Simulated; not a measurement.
**Al₂Pt: the γ surface of a lattice plane**

Computed with an electronic-structure code (DFT PBEsol, scalar-relativistic, plane waves, PAW, unless a step's input says otherwise).

**1. The structure to begin with**

Symmetry: Fm-3m, No. 225, cubic system. The conventional cell has a = 5.910 Å, b = 5.910 Å, c = 5.910 Å, α = 90.00°, β = 90.00°, γ = 90.00°. Al (site symmetry -43m) is surrounded by 4 Pt at 2.56 Å. Pt (site symmetry m-3m) has 8 Al at 2.56 Å as nearest neighbours.

As a file:

```cif
data_structure
_symmetry_space_group_name_H-M 'P 1'
_symmetry_Int_Tables_number 1
_cell_length_a 4.1790
_cell_length_b 4.1790
_cell_length_c 4.1790
_cell_angle_alpha 60.000
_cell_angle_beta 60.000
_cell_angle_gamma 60.000
_cell_volume 51.61
loop_
_atom_site_label
_atom_site_type_symbol
_atom_site_fract_x
_atom_site_fract_y
_atom_site_fract_z
_atom_site_occupancy
Al1 Al 0.25000 0.25000 0.25000 1
Al2 Al 0.75000 0.75000 0.75000 1
Pt1 Pt 0.00000 0.00000 0.00000 1
```

Source of the structure: the Crystallography Open Database.

**5. Plan of the scan**

Gamma surface: rigid slide across a plane, one fault a cell; the plane is (1 1 1) of the conventional cell, and the faces at the cut hold Al and Al.

The axes are (1) slide along a1: 12 values from 0.000 to 0.917, periodic; (2) slide along a2: 12 values from 0.000 to 0.917, periodic.

Nothing else is relaxed (rigid halves, spacing across the cut fixed). Energies count from the perfect crystal.

The two vectors of the plane (Å): (2.948, -2.948, 0.000); (2.948, 0.000, -2.948).

(The set-up runs are not shown.)

**6. Point (8/12, 8/12) of the map's two axes**

Input file input.yaml:

```yaml
crystal:
  lattice:
    - [2.9482572969, -2.9482572969, 0.0]
    - [2.9482572969, 0.0, -2.9482572969]
    - [9.8275243229, 3.9310097291, 3.9310097291]
  atoms:
    - { symbol: Al, position: [0.3888777778, 0.3888777778, 0.4166833333] }
    - { symbol: Al, position: [0.9444333333, -0.0555666667, 0.08335] }
    - { symbol: Al, position: [-0.1666777778, -0.1666777778, 0.7500166667] }
    - { symbol: Al, position: [0.0555444444, 0.0555444444, 0.9166833333] }
    - { symbol: Al, position: [0.6111, -0.3889, 0.58335] }
    - { symbol: Al, position: [0.1666555556, 0.1666555556, 0.2500166667] }
    - { symbol: Pt, position: [-1.11111e-05, -1.11111e-05, 0.5000166667] }
    - { symbol: Pt, position: [0.5555444444, 0.5555444444, 0.1666833333] }
    - { symbol: Pt, position: [0.4444333333, -0.5555666667, 0.83335] }
basis:
  ecutwfc: 420
kpoints:
  mp_grid: { grid: [11, 11, 4] }
hamiltonian:
  xc: pbesol
scf:
  occupations: { method: gaussian, width: 0.15 }
output:
  forces: true
  stress: true
  eigenvalues: true
  write_density: true
  write_potential: true
  elf: true
  volumetric_format: npy
```

On the command line:

```sh
> dft run input.yaml --threads 2 --pin off --max-ram 4096MiB --backend cpu --events-out ev --progress --plain --runs-dir out
```

Q: Estimate wall time and peak memory on 2 threads of AMD EPYC 9R45 (Zen 5), shared host.

About 12 s, with a peak of 0.89 GiB.
